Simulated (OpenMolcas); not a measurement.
**HF/ANO-RCC-VDZP (DKH1) run of GeH3F (fluorogermane), part 1 of 2**

Aim: the vertical ionisation energy of GeH3F (fluorogermane) at HF/ANO-RCC-VDZP (DKH1), from 2 runs. 

Program for the calculation: OpenMolcas 26.06.

**What is known from experiment.**

Vibrational spectroscopy of the gas gives all six fundamentals of this C₃ᵥ molecule, here as compiled values. The Ge–H stretches lie at 2120.6 cm⁻¹ (ν₁, a₁) and 2131.8 cm⁻¹ (ν₄, e) [1]. The GeH₃ deformations follow at 859.0 cm⁻¹ (ν₂, a₁) and 874.2 cm⁻¹ (ν₅, e), the Ge–F stretch at 689.1 cm⁻¹ (ν₃, a₁) and the GeH₃ rock at 642.5 cm⁻¹ (ν₆, e) [1]. These are observed fundamentals, so they include anharmonicity. It matters most for the Ge–H stretches, where harmonic wavenumbers lie higher by very roughly 70 cm⁻¹.

Microwave and infrared spectroscopy together give a Ge–F bond length of 1.732 Å in the gas, also a compiled value [2]. Zero-point motion generally makes a bond length derived from rotational constants slightly longer than the equilibrium one, here by perhaps a few thousandths of an ångström.

Photoelectron spectroscopy of the gas gives a compiled vertical ionisation energy of 12.3 eV for the 2e orbital [3]. The label counts valence orbitals only, since an all-electron numbering would also include e orbitals of the germanium core. The matching calculated quantity is the energy difference between cation and neutral molecule, both at the neutral geometry; an adiabatic value would also include the relaxation of the cation.

Sources

[1] a printed reference work, on vibrational frequencies of small polyatomic molecules
[2] a printed reference work, on gas-phase molecular structures, bond lengths and angles
[3] a printed reference work, on photoelectron ionization energies of small inorganic molecules

This is context; the session makes no direct comparison.

## 1. The molecule

The species is GeH3F (5 atoms), meant as a singlet with charge 0. SMILES: `[F][GeH3]`. The coordinates come from a PBE0-D4/def2-TZVP relaxation.

Bond lengths: F1–Ge2 1.742 Å, Ge2–H3 1.533 Å, Ge2–H4 1.533 Å, Ge2–H5 1.533 Å. Angles: F1–Ge2–H3 106.2°, F1–Ge2–H4 106.2°, F1–Ge2–H5 106.3°, H3–Ge2–H4 112.5°, H3–Ge2–H5 112.5°, H4–Ge2–H5 112.5°.

## 2. The energy at HF/ANO-RCC-VDZP (DKH1)

coord.xyz

```xyz
5

F     -1.046500     0.474300     1.162200
Ge     0.068200    -0.041600    -0.072800
H      1.331000    -0.512000     0.658600
H     -0.627800    -1.178000    -0.831200
H      0.325100     1.183600    -0.958100
```

job.input

```
>>> EXPORT MOLCAS_PRINT=2

&GATEWAY
 Coord=coord.xyz
 Basis=ANO-RCC-VDZP
 Group=NoSym

&SEWARD
 Relativistic=R01O00
 Expert

&SCF
 PrOrbitals=0
```

Run with:

```sh
$ export MOLCAS_MEM=1860
$ pymolcas job.input > job.log
```

Standard output:

```text
--- Start Module: gateway ---

                                              &GATEWAY

                       available to each process: 1.9 GB of memory, 1 thread

++    Symmetry information:
      ---------------------

                    Character Table for C1

                             E
                    a        1  x, y, xy, Rz, z, xz, Ry, yz, Rx, I
--

++    Basis set information:
      ----------------------

      Basis set label: F.ANO-RCC...3S2P1D.

      Electronic valence basis set:
      ------------------
      Associated Effective Charge   9.000000 au
      Associated Actual Charge      9.000000 au
      Nuclear Model: Point charge

      Shell  nPrim  nBasis  Cartesian Spherical Contaminant
         s      14       3        X
         p       9       2        X
         d       4       1                 X

      Basis set label: GE.ANO-RCC...5S4P2D.

      Electronic valence basis set:
      ------------------
      Associated Effective Charge  32.000000 au
      Associated Actual Charge     32.000000 au
      Nuclear Model: Point charge

      Shell  nPrim  nBasis  Cartesian Spherical Contaminant
         s      20       5        X
         p      17       4        X
         d      11       2                 X

      Basis set label: H.ANO-RCC...2S1P.

      Electronic valence basis set:
      ------------------
      Associated Effective Charge   1.000000 au
      Associated Actual Charge      1.000000 au
      Nuclear Model: Point charge

      Shell  nPrim  nBasis  Cartesian Spherical Contaminant
         s       8       2        X
         p       4       1        X
--

++    Molecular structure info:
      -------------------------

                    ************************************************
                    **** Cartesian Coordinates / bohr, angstrom ****
                    ************************************************

     Center  Label                x              y              z                     x              y              z
        1      F1              -1.977598       0.896297       2.196240             -1.046500       0.474300       1.162200
        2      GE2              0.128879      -0.078613      -0.137572              0.068200      -0.041600      -0.072800
        3      H3               2.515225      -0.967540       1.244574              1.331000      -0.512000       0.658600
        4      H4              -1.186370      -2.226097      -1.570740             -0.627800      -1.178000      -0.831200
        5      H5               0.614350       2.236680      -1.810547              0.325100       1.183600      -0.958100

                    ***************************************
                    *    InterNuclear Distances / bohr    *
                    ***************************************

               1 F1            2 GE2           3 H3            4 H4            5 H5
    1 F1       0.000000
    2 GE2      3.291561        0.000000
    3 H3       4.956311        2.897441        0.000000
    4 H4       4.956362        2.897506        4.817859        0.000000
    5 H5       4.956729        2.897431        4.818102        4.818348        0.000000

                    *******************************************
                    *    InterNuclear Distances / angstrom    *
                    *******************************************

               1 F1            2 GE2           3 H3            4 H4            5 H5
    1 F1       0.000000
    2 GE2      1.741819        0.000000
    3 H3       2.622767        1.533260        0.000000
    4 H4       2.622794        1.533294        2.549501        0.000000
    5 H5       2.622988        1.533254        2.549630        2.549760        0.000000

                    **************************************
                    *    Valence Bond Angles / degree    *
                    **************************************
                          Atom centers                 Phi
                      3 H3       2 GE2      4 H4       112.48
                      3 H3       2 GE2      5 H5       112.49
                      4 H4       2 GE2      5 H5       112.50
--

            Nuclear Potential Energy            126.69902991 au

--- Stop Module: gateway /rc=_RC_ALL_IS_WELL_ ---

--- Start Module: seward ---

                                              &SEWARD

                       available to each process: 1.9 GB of memory, 1 thread

 ###############################################################################
 ###    WARNING:  EXPERT option is ON!                                       ###
 ###############################################################################
               SEWARD will generate:
                  Multipole Moment integrals up to order  2
                  Kinetic Energy integrals
                  Nuclear Attraction integrals (point charge)
                  One-Electron Hamiltonian integrals
                  Velocity integrals
                  Relativistic Douglas-Kroll-Hess integrals:
                    - Parametrization         : OPT
                    - DKH order of Hamiltonian: 1
                    - DKH order of Properties : 0
                         - multipole moment operators
                         - electric potential operators
                         - contact operators
                  Orbital angular momentum around ( -0.2719   0.1069   0.3065 )
                  Velocity quadrupole around ( -0.2719   0.1069   0.3065 )
                  Atomic mean-field integrals
                  Two-Electron Repulsion integrals

                   Integrals are discarded if absolute value <: 1.00E-14
                   Integral cutoff threshold is set to       <: 1.00E-16

            Nuclear Potential Energy            126.69902991 au

      Basis set specifications :
      Symmetry species         a
      Basis functions           56

--- Stop Module: seward /rc=_RC_ALL_IS_WELL_ ---
--- Module seward spent 6 seconds ---

--- Start Module: scf ---

                                                &SCF

                       available to each process: 1.9 GB of memory, 1 thread

++    Input section:
      --------------

      Header of the integral files:

      Cartesian coordinates in angstrom:
      -----------------------------------------------------
      No.  Label        X            Y            Z
      -----------------------------------------------------
       1   F1        -1.04650000   0.47430000   1.16220000
       2   GE2        0.06820000  -0.04160000  -0.07280000
       3   H3         1.33100000  -0.51200000   0.65860000
       4   H4        -0.62780000  -1.17800000  -0.83120000
       5   H5         0.32510000   1.18360000  -0.95810000
      -----------------------------------------------------
      Nuclear repulsion energy =  126.69902991
--

++    Orbital specifications:
      -----------------------

      Symmetry species               1
                                     a
      Frozen orbitals                0
      Occupied orbitals             22
      Secondary orbitals            34
      Deleted orbitals               0
      Total number of orbitals      56
      Number of basis functions     56
--

      Molecular charge                           0.000

++    Optimization specifications:
      ----------------------------

      SCF Algorithm: Conventional
      Minimized density differences are used
      Number of density matrices in core                 5
      Maximum number of NDDO SCF iterations            400
      Maximum number of HF SCF iterations              400
      Threshold for SCF energy change             1.00E-09
      Threshold for density matrix                1.00E-04
      Threshold for Fock matrix                   1.50E-04
      Threshold for linear dependence             1.00E-09
      Threshold at which DIIS is turned on        1.50E-01
      Maximum depth in the DIIS procedure                5
      Maximum depth in the BFGS Hessian update          30
      Threshold at which QNR/C2DIIS is turned on  7.50E-02
      Threshold for Norm(delta) (QNR/C2DIIS)      1.00E-03
      All orbitals punched on: SCFORB
--

      Input vectors read from INPORB
      Orbital file label: *Guess orbitals

++ Convergence information
                                   SCF        iterations: Energy and convergence statistics

Iter     Tot. SCF        One-elec.       Two-elec.     Energy      Max Dij or  Max Fij      DNorm      TNorm      AccCon     Time
         Energy          Energy          Energy        Change      Delta Norm                                                in Sec.

 The total and one-electron energies are shifted by a value of      2000. a.u.

   1  -203.031678161 -1314.941548652   985.210840585   0.00E+00    2.22E-01*   1.17E-01*    9.15E+00   2.76E+02   None         0.
   2  -203.199283713 -1322.802076178   992.903762560  -1.68E-01*   9.84E-02*   7.95E-02*    1.30E+00   2.78E+02   EDIIS        0.
   3  -203.217723197 -1320.199761811   990.283008708  -1.84E-02*   9.14E-03*   3.00E-02*    4.57E-01   2.77E+02   c2DIIS       0.
   4  -203.237231910 -1321.364690616   991.428428800  -1.95E-02*   3.49E-03*   1.70E-03*    9.03E-02   2.77E+02   QNRc2DIIS    0.
   5  -203.237269886 -1321.270442079   991.334142287  -3.80E-05*   1.66E-03*   7.13E-04*    9.97E-03   2.77E+02   QNRc2DIIS    0.
   6  -203.237274179 -1321.339883289   991.403579203  -4.29E-06*   3.39E-04    2.64E-04*    4.31E-03   2.77E+02   QNRc2DIIS    0.
   7  -203.237274714 -1321.316578680   991.380274060  -5.35E-07*   5.65E-05    2.73E-05     7.68E-04   2.77E+02   QNRc2DIIS    0.
   8  -203.237274725 -1321.317226492   991.380921861  -1.09E-08*   2.49E-05    7.15E-06     1.36E-04   2.77E+02   QNRc2DIIS    0.
   9  -203.237274726 -1321.317337345   991.381032713  -1.13E-09*   8.14E-06    2.47E-06     3.69E-05   2.77E+02   QNRc2DIIS    0.
  10  -203.237274726 -1321.317438873   991.381134241  -5.64E-11    2.63E-06    2.07E-06     5.58E-05   2.77E+02   QNRc2DIIS    0.

       Convergence after  10 Iterations
--

 *****************************************************************************************************************************
 *                                             SCF/KS-DFT Program, Final results                                             *
 *                                                       Final Results                                                       *
 *****************************************************************************************************************************

::    Total SCF energy                              -2203.2372747261
      One-electron energy                           -3321.3174388726
      Two-electron energy                             991.3811342405
      Nuclear repulsion energy                        126.6990299060
      Kinetic energy (interpolated)                  2330.1787227720
      Virial theorem                                    0.9455228705
      Total spin, S(S+1)                                0.0000000000
      Total spin, S                                     0.0000000000
      Max non-diagonal density matrix element           0.0000024657
      Max non-diagonal Fock matrix element              0.0000006454

      No orbitals printed

++    Molecular charges:
      ------------------

      Mulliken charges per centre
      ---------------------------

                F1      GE2     H3      H4      H5
      Total    9.6529 30.6443  1.2343  1.2342  1.2342

      N-E     -0.6529  1.3557 -0.2343 -0.2342 -0.2342

      Total electronic charge=   44.000000

      Total            charge=   -0.000000
--

++    Static properties:
      ------------------

      LoProp Charges per center

                   F1       GE2      H3       H4       H5
      Nuclear      9.0000  32.0000   1.0000   1.0000   1.0000
      Electronic  -9.5792 -31.1838  -1.0790  -1.0790  -1.0790

      Total       -0.5792   0.8162  -0.0790  -0.0790  -0.0790
--

++    Natural Bond Order analysis
      ---------------------------
      Based on LoProp computed density
      -------------------------------------------------------------------------------------
      Atom A       Atom B       Bond Order
      -------------------------------------------------------------------------------------
      NBO located      1.000 non-bonded electrons on atom F1
      NBO located      1.005 non-bonded electrons on atom F1
      NBO located      1.018 non-bonded electrons on atom F1
      NBO located      1.007 non-bonded electrons on atom GE2
      NBO located      1.001 non-bonded electrons on atom GE2
      NBO located      0.997 non-bonded electrons on atom GE2
      NBO located      0.997 non-bonded electrons on atom GE2
      NBO located      0.997 non-bonded electrons on atom GE2
      NBO located      1.001 non-bonded electrons on atom GE2
      NBO located      0.999 non-bonded electrons on atom GE2
      NBO located      0.999 non-bonded electrons on atom GE2
      NBO located      1.000 non-bonded electrons on atom GE2
      NBO located      1.000 non-bonded electrons on atom GE2
      NBO located      1.000 non-bonded electrons on atom GE2
      NBO located      1.000 non-bonded electrons on atom GE2
      NBO located      1.000 non-bonded electrons on atom GE2
      NBO located      1.000 non-bonded electrons on atom GE2
      The remaining    5.968 electrons are to be considered as diffuse
--

++    Molecular properties:
      ---------------------

      Charge (e):
                      =   -0.0000
      Dipole Moment (debye):
      Origin of the operator (angstrom)=   -0.1439    0.0565    0.1622
                   X=  1.9172E+00               Y= -8.8680E-01               Z= -2.1245E+00           Total=  2.9960E+00
      Quadrupole Moment (debye*angstrom):
      Origin of the operator (angstrom)=   -0.1439    0.0565    0.1622
                  XX= -2.6094E+01              XY=  7.6499E-01              XZ=  1.8309E+00              YY= -2.4795E+01
                  YZ= -8.4767E-01              ZZ= -2.6470E+01
      In traceless form (debye*angstrom)
                  XX= -4.6171E-01              XY=  1.1475E+00              XZ=  2.7464E+00              YY=  1.4869E+00
                  YZ= -1.2715E+00              ZZ= -1.0252E+00
--

--- Stop Module: scf /rc=_RC_ALL_IS_WELL_ ---
--- Module scf spent 1 second ---

.##################.
.# Happy landing! #.
.##################.

    Timing: Wall=7.67 User=6.87 System=0.79
```

Wall time 8.1 s (1 thread of Intel Xeon Platinum 8259CL at 2.50GHz (Skylake/Cascade Lake), shared host); peak memory 0.41 GiB.

(Continued in part 2 of 2.)
